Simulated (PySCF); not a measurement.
**NaCl (SMILES [Na][Cl]) at B2PLYP/STO-6G**

What is the vertical singlet–triplet gap of NaCl at B2PLYP/STO-6G? Input form: a Python script.

Program for the calculation: PySCF 2.14.0.

12 further runs of the same task are left out: 12 set aside as unsound or not needed.

**What is known from experiment.**

The values below come from reference works and describe the free NaCl monomer, not the rock-salt crystal. As compiled figures, they suit a general check of a calculation better than a fine test. The equilibrium bond length is given as 2.36 Å [7] and, for Na³⁵Cl, as 236.1 pm [5], which agree within rounding. The rotational constant is 0.218 cm⁻¹ [9], as expected for the ³⁵Cl species at that distance. For the stretching vibration, the reference works give 366 cm⁻¹ [11] and, for Na³⁵Cl, 364.6 cm⁻¹ [5] and 380 cm⁻¹ [10]. The last is an old, rough figure and lies well above the usual harmonic wavenumber of about 365 cm⁻¹. The 364.6 cm⁻¹ value is labelled a fundamental [5], but it matches the harmonic constant; anharmonicity puts the true fundamental some 3 to 4 cm⁻¹ lower. It is therefore best compared with a calculated harmonic wavenumber.

The dipole moment is listed as 8.97 D [7], 9.00 D [8] and, for Na³⁵Cl, 30.05 × 10⁻³⁰ C m [5]; the last is equivalent to about 9.0 D. Bond energies depend on the dissociation limit chosen. Measured from the potential minimum, separation into Na⁺ and Cl⁻ takes 5.750 eV [4], whereas separation of Na³⁵Cl into neutral atoms takes 406 kJ/mol [5], or about 4.2 eV. The gap of about 1.5 eV is the ionisation energy of sodium less the electron affinity of chlorine, so the two figures are consistent. An experimental bond energy of 98 kcal/mol [6], about 410 kJ/mol, also fits the neutral limit. The first ionisation energy of the monomer is 8.92 ± 0.06 eV [1]. Its electron affinity is given as 0.727 ± 0.01 eV [2] and as 0.66 eV [3]; the lower figure is an older one, and the higher is to be preferred.

Sources

[1] a printed reference work, on gas-phase ionization energies and ion thermochemistry of chlorine compounds
[2] a printed reference work, on electron affinities of molecules and radicals
[3] a printed reference work, on molecular dipole moments, polarizabilities and electron affinities
[4] a printed reference work, on ionic bond model for alkali halide molecules
[5] a printed reference work, on ionic bonding in gas-phase alkali halide molecules
[6] a printed reference work, on polar covalence and bond energies of gaseous halides
[7] a printed reference work, on thermodynamic properties and molecular dipole moments tables
[8] a printed reference work, on bond lengths and dipole moments of small molecules
[9] a printed reference work, on rotational energy levels and spectroscopy of linear molecules
[10] a printed reference work, on molecular spectroscopy data for small molecules
[11] a printed reference work, on vibrational frequencies versus valence and coordination number

The runs below aren't set against these values.

## Step 1: The system as given

The species is NaCl (2 atoms), meant as a singlet with charge 0. As SMILES, `[Na][Cl]`. The shape is that of a PBE0-D4/def2-TZVP optimisation.

Bond lengths: Na1–Cl2 2.358 Å.

## Step 2: A single-point energy at B2PLYP/STO-6G

The input, input.xyz:

```xyz
2
ClNa
Na    -0.989600     0.304100    -0.517000
Cl     1.019100    -0.364200     0.521000
```

The input, calc.py:

```python
from pyscf import gto, dft, mp

mol = gto.M(
    atom='input.xyz',
    basis='sto-6g',
    charge=0,
    spin=0,
    max_memory=1860,
    verbose=3,
)

myscf = dft.RKS(mol)
myscf.xc = '0.53*HF + 0.47*B88, 0.73*LYP'
myscf.conv_tol = 1e-10
myscf.grids.level = 5
myscf.kernel()
if not myscf.converged:
    myscf = myscf.newton().run(myscf.mo_coeff, myscf.mo_occ)

pt = mp.MP2(myscf, frozen=6).run()
e_final = myscf.e_tot + 0.27 * pt.e_corr
print('PT2 part  %.8f' % (0.27 * pt.e_corr))
print(f'total energy: {e_final:.8f} hartree')
```

Started as:

```
$ OMP_NUM_THREADS=1 python calc.py
```

Log:

```text
converged SCF energy = -620.050173445932
E(RMP2) = -620.102231387811  E_corr = -0.0520579418793139
E(SCS-RMP2) = -620.100438978838  E_corr = -0.0502655329061551
PT2 part  -0.01405564
total energy: -620.06422909 hartree
```

Wall time 1.9 s (1 thread of Arm Neoverse V1, shared host); peak memory 0.17 GiB.

## Step 3: The triplet, same level

The input, calc.py:

```python
from pyscf import gto, dft, mp

system = gto.Mole()
system.atom = 'Na -0.989600 0.304100 -0.517000; Cl 1.019100 -0.364200 0.521000'
system.basis = 'sto-6g'
system.verbose = 3
system.spin = 2
system.max_memory = 1860
system.charge = 0
system.build()

mf = dft.UKS(system, xc='0.53*HF + 0.47*B88, 0.73*LYP')
mf.grids.level = 5
mf.conv_tol = 1e-10
mf.kernel()
if not mf.converged:
    mf = mf.newton().run(mf.mo_coeff, mf.mo_occ)

pt = mp.MP2(mf, frozen=6).run()
e_final = mf.e_tot + 0.27 * pt.e_corr
print('PT2 part  %.8f' % (0.27 * pt.e_corr))
print('E = %.10f Eh' % e_final)
```

Started as:

```
$ OMP_NUM_THREADS=1 python calc.py
```

Log:

```text
WARN: HOMO 0.1639135324522 >= LUMO -0.504014392949124

WARN: HOMO 0.227208822459847 >= LUMO -0.109289069442315

WARN: HOMO 0.218144123072693 >= LUMO -0.106731262181227

WARN: HOMO 0.217842575091519 >= LUMO -0.105690499367475

WARN: HOMO 0.217858422145583 >= LUMO -0.105801633189366

WARN: HOMO 0.217857526830262 >= LUMO -0.105804143137611

WARN: HOMO 0.217857750318223 >= LUMO -0.105804466664676

WARN: HOMO 0.217857733577979 >= LUMO -0.105804421339367

converged SCF energy = -619.692850595102  <S^2> = 2.0001494  2S+1 = 3.0000996
E(UMP2) = -619.742656029228  E_corr = -0.0498054341261752
E(SCS-UMP2) = -619.74049807108  E_corr = -0.0476474759778225
PT2 part  -0.01344747
E = -619.7062980623 Eh
```

Run time: 2.6 s. Hardware: 1 thread of Arm Neoverse V1, shared host; peak memory 0.18 GiB.

## Step 4: What came out

At B2PLYP/STO-6G, 6 core orbitals frozen:

| quantity | value |
| --- | --- |
| singlet: total energy | -620.06423 Eh |
| singlet: dipole moment (SCF part) | 9.56 D |
| singlet: HOMO energy (SCF part's orbitals) | -3.27 eV |
| singlet: LUMO energy (SCF part's orbitals) | 7.53 eV |
| singlet: HOMO–LUMO gap (SCF part's orbitals) | 10.81 eV |
| triplet: total energy | -619.70630 Eh |
| triplet: dipole moment (SCF part) | 1.20 D |
| triplet: ⟨S²⟩ | 2.000 |
| vertical energy of the triplet above the singlet | 9.740 eV |

**Reading.** At this shape the triplet lies 9.74 eV (940 kJ/mol) above the singlet. In a minimal basis such a difference can be off by several eV, whatever the method.
